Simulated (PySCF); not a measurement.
# SiF2 (SMILES F[Si]F): CCSD(T)/STO-6G

Aim: the vertical ionisation energy of SiF2 at CCSD(T)/STO-6G, from 2 runs. 

The results are computed with PySCF 2.14.0.

8 further runs of the same task are left out: 8 set aside as unsound or not needed.

**Experimental background.**

The species is the free difluorosilylene molecule, with a singlet ground state, X ¹A₁. All values are taken from reference works.

Geometry offers the most direct comparison. Microwave spectroscopy gives an equilibrium Si–F distance of 1.590 Å and an equilibrium F–Si–F angle of 100.8° [5], which correspond to the minimum of a calculated potential surface. The effective r₀ angle is 101.0° [4]. The rotational constants A₀ = 1.021, B₀ = 0.294 and C₀ = 0.228 cm⁻¹ [4] belong to the ground vibrational level, so constants computed from a static geometry differ from them by vibrational averaging.

For the gas, the symmetric stretch is given as 853 cm⁻¹ and the bend as 344 cm⁻¹ [3]. A second compilation puts the bend at 345 cm⁻¹, listed with matrix data but possibly from gas-phase work, and the symmetric and antisymmetric stretches of the matrix-isolated molecule at 851.5 and 864.6 cm⁻¹ [2]. These are observed fundamentals. Harmonic frequencies should lie above them, by roughly 10 cm⁻¹ for the stretches and less for the bend. The matrix values also contain a shift due to the host, which a calculation on the free molecule leaves out.

The electric dipole moment of the singlet is 1.23 ± 0.02 D [1].

Two excited states have r₀ structures from electronic spectroscopy. The triplet ³B₁ has a bond length of 1.586 Å and an angle of 113.1°, and the singlet ¹B₁ has 1.601 Å and 115.9° [3]. The origin T₀₀ of the triplet lies 26319.478 cm⁻¹ above the ground state [3]. It connects the lowest vibrational levels of the two states, so its counterpart is the adiabatic energy difference corrected for the change in zero-point energy, not the vertical excitation energy. The singlet A ¹B₁ is excited from the ground state at 225 nm in laser-induced fluorescence on fluorine-containing plasmas [6]. That wavelength marks a vibronic transition and is likewise no measure of the vertical energy.

The enthalpy of formation is much less settled. The values for the gas are −638 ± 6 kJ/mol at 298 K [9], −619 ± 17 kJ/mol from tensimetric work [7], −587.85 kJ/mol [8] and −582 kJ/mol from transpiration measurements [7]. The first two agree within their uncertainties. The last two are older values and carry less weight. With 56 kJ/mol between the extremes, the set can expose a gross error in a computed enthalpy but cannot rank good methods.

The first ionisation energy of 11.29 ± 0.1 eV, from retarding-potential-difference electron impact [10], is an old threshold. Later values are lower, near 10.8 eV, and it is a poor target for calculation.

Sources

[1] a printed reference work, on gas-phase electric dipole moments of inorganic molecules
[2] a printed reference work, on vibrational frequencies of triatomic metal halides
[3] a printed reference work, on spectroscopy of triatomic heavy carbene analogs
[4] a printed reference work, on rotational constants and geometry of small molecules
[5] a printed reference work, on gas-phase molecular structures of inorganic molecules
[6] a printed reference work, on laser-induced fluorescence detection of plasma species
[7] a printed reference work, on structures and heats of formation of silylenes
[8] a printed reference work, on thermochemical and exergy tables of inorganic chemicals
[9] a printed reference work, on enthalpies of formation of free radicals
[10] a printed reference work, on ionization and appearance potentials of silicon compounds

The runs below aren't set against these values.

**1. The system as given**

SiF2 has 3 atoms, charge 0, and is taken as a singlet. As SMILES, `F[Si]F`. The shape is that of a PBE0-D4/def2-TZVP optimisation.

Bond lengths: F1–Si2 1.602 Å, Si2–F3 1.602 Å. Angles: F1–Si2–F3 100.6°.

**2. The energy at CCSD(T)/STO-6G**

run.py

```python
from pyscf import gto, scf, cc

mol = gto.M(
    atom=[
    ('F', (0.166300, 1.246800, 0.229400)),
    ('Si', (-0.594900, -0.046400, -0.330100)),
    ('F', (0.428600, -1.200400, 0.100700)),
],
    spin=0,
    max_memory=1860,
    verbose=3,
    basis='sto-6g',
)

hf = scf.RHF(mol)
hf.conv_tol = 1e-10
hf.kernel()
if not hf.converged:
    hf = hf.newton().run(hf.mo_coeff, hf.mo_occ)

mycc = cc.CCSD(hf, frozen=7)
mycc.kernel()
e_t = mycc.ccsd_t()
etot = mycc.e_tot + e_t
print(f'total energy: {etot:.8f} hartree')
```

The run is started by

```
$ OMP_NUM_THREADS=1 python run.py
```

Standard output:

```text
converged SCF energy = -485.819447721926
E(CCSD) = -485.8989864062616  E_corr = -0.07953868433606376
CCSD(T) correction = -0.00869771815410553
total energy: -485.90768412 hartree
```

Run time: 0.56 s. Hardware: 1 thread of Intel Xeon 6975P-C (Granite Rapids), shared host; peak memory 0.1 GiB.

**3. The doublet cation, same level**

input.py

```python
from pyscf import gto, cc

mol = gto.M(
    atom=[
    ('F', (0.166300, 1.246800, 0.229400)),
    ('Si', (-0.594900, -0.046400, -0.330100)),
    ('F', (0.428600, -1.200400, 0.100700)),
],
    charge=1,
    max_memory=1860,
    spin=1,
    basis='sto-6g',
    verbose=3,
)

myscf = mol.UHF()
myscf.conv_tol = 1e-10
myscf.kernel()
if not myscf.converged:
    myscf = myscf.newton().run(myscf.mo_coeff, myscf.mo_occ)

mycc = cc.CCSD(myscf, frozen=7)
mycc.kernel()
e_t = mycc.ccsd_t()
etot = mycc.e_tot + e_t
print(f'total energy: {etot:.8f} hartree')
```

The run is started by

```
$ OMP_NUM_THREADS=1 python input.py
```

Standard output:

```text
converged SCF energy = -485.573697360624  <S^2> = 0.77946917  2S+1 = 2.0292552
E(UCCSD) = -485.6719538404242  E_corr = -0.09825647979977725
UCCSD(T) correction = -0.0127866190076071
total energy: -485.68474046 hartree
```

It took 0.68 s on 1 thread of Intel Xeon 6975P-C (Granite Rapids), shared host; peak memory 0.12 GiB.

**4. Summary of results**

At CCSD(T)/STO-6G, 7 core orbitals frozen:

| quantity | value |
| --- | --- |
| singlet SiF2: total energy | -485.90768 Eh |
| singlet SiF2: dipole moment (Hartree–Fock density) | 1.00 D |
| singlet SiF2: HOMO energy (Hartree–Fock orbitals) | -7.00 eV |
| singlet SiF2: LUMO energy (Hartree–Fock orbitals) | 6.69 eV |
| singlet SiF2: HOMO–LUMO gap (Hartree–Fock orbitals) | 13.69 eV |
| singlet SiF2: correlation energy (7 core orbitals frozen) | -88.2 mEh |
| singlet SiF2: (T) correction | -8.70 mEh |
| singlet SiF2: T1 diagnostic | 0.020 |
| doublet cation: total energy | -485.68474 Eh |
| doublet cation: HOMO energy (Hartree–Fock orbitals) (highest over α and β) | -18.75 eV |
| doublet cation: LUMO energy (Hartree–Fock orbitals) (lowest over α and β) | -6.35 eV |
| doublet cation: correlation energy (7 core orbitals frozen) | -111.0 mEh |
| doublet cation: (T) correction | -12.79 mEh |
| doublet cation: ⟨S²⟩ of the reference determinant | 0.779 |
| doublet cation: T1 diagnostic | 0.032 |
| vertical ionisation energy (to the doublet cation) | 6.067 eV |

**Reading.** The vertical ionisation energy comes to 6.07 eV (585 kJ/mol). In a minimal basis such a difference can be off by several eV, whatever the method. The T1 diagnostic (singlet SiF2) of 0.020 is above the customary mark for such species, so a single reference may not serve. Mulliken charges (singlet SiF2) of the mean-field density run from -0.37 on F1 to +0.75 on Si2. The triples (singlet SiF2) make up 9.9 % of the correlation energy. The triples (doublet cation) make up 11.5 % of the correlation energy.
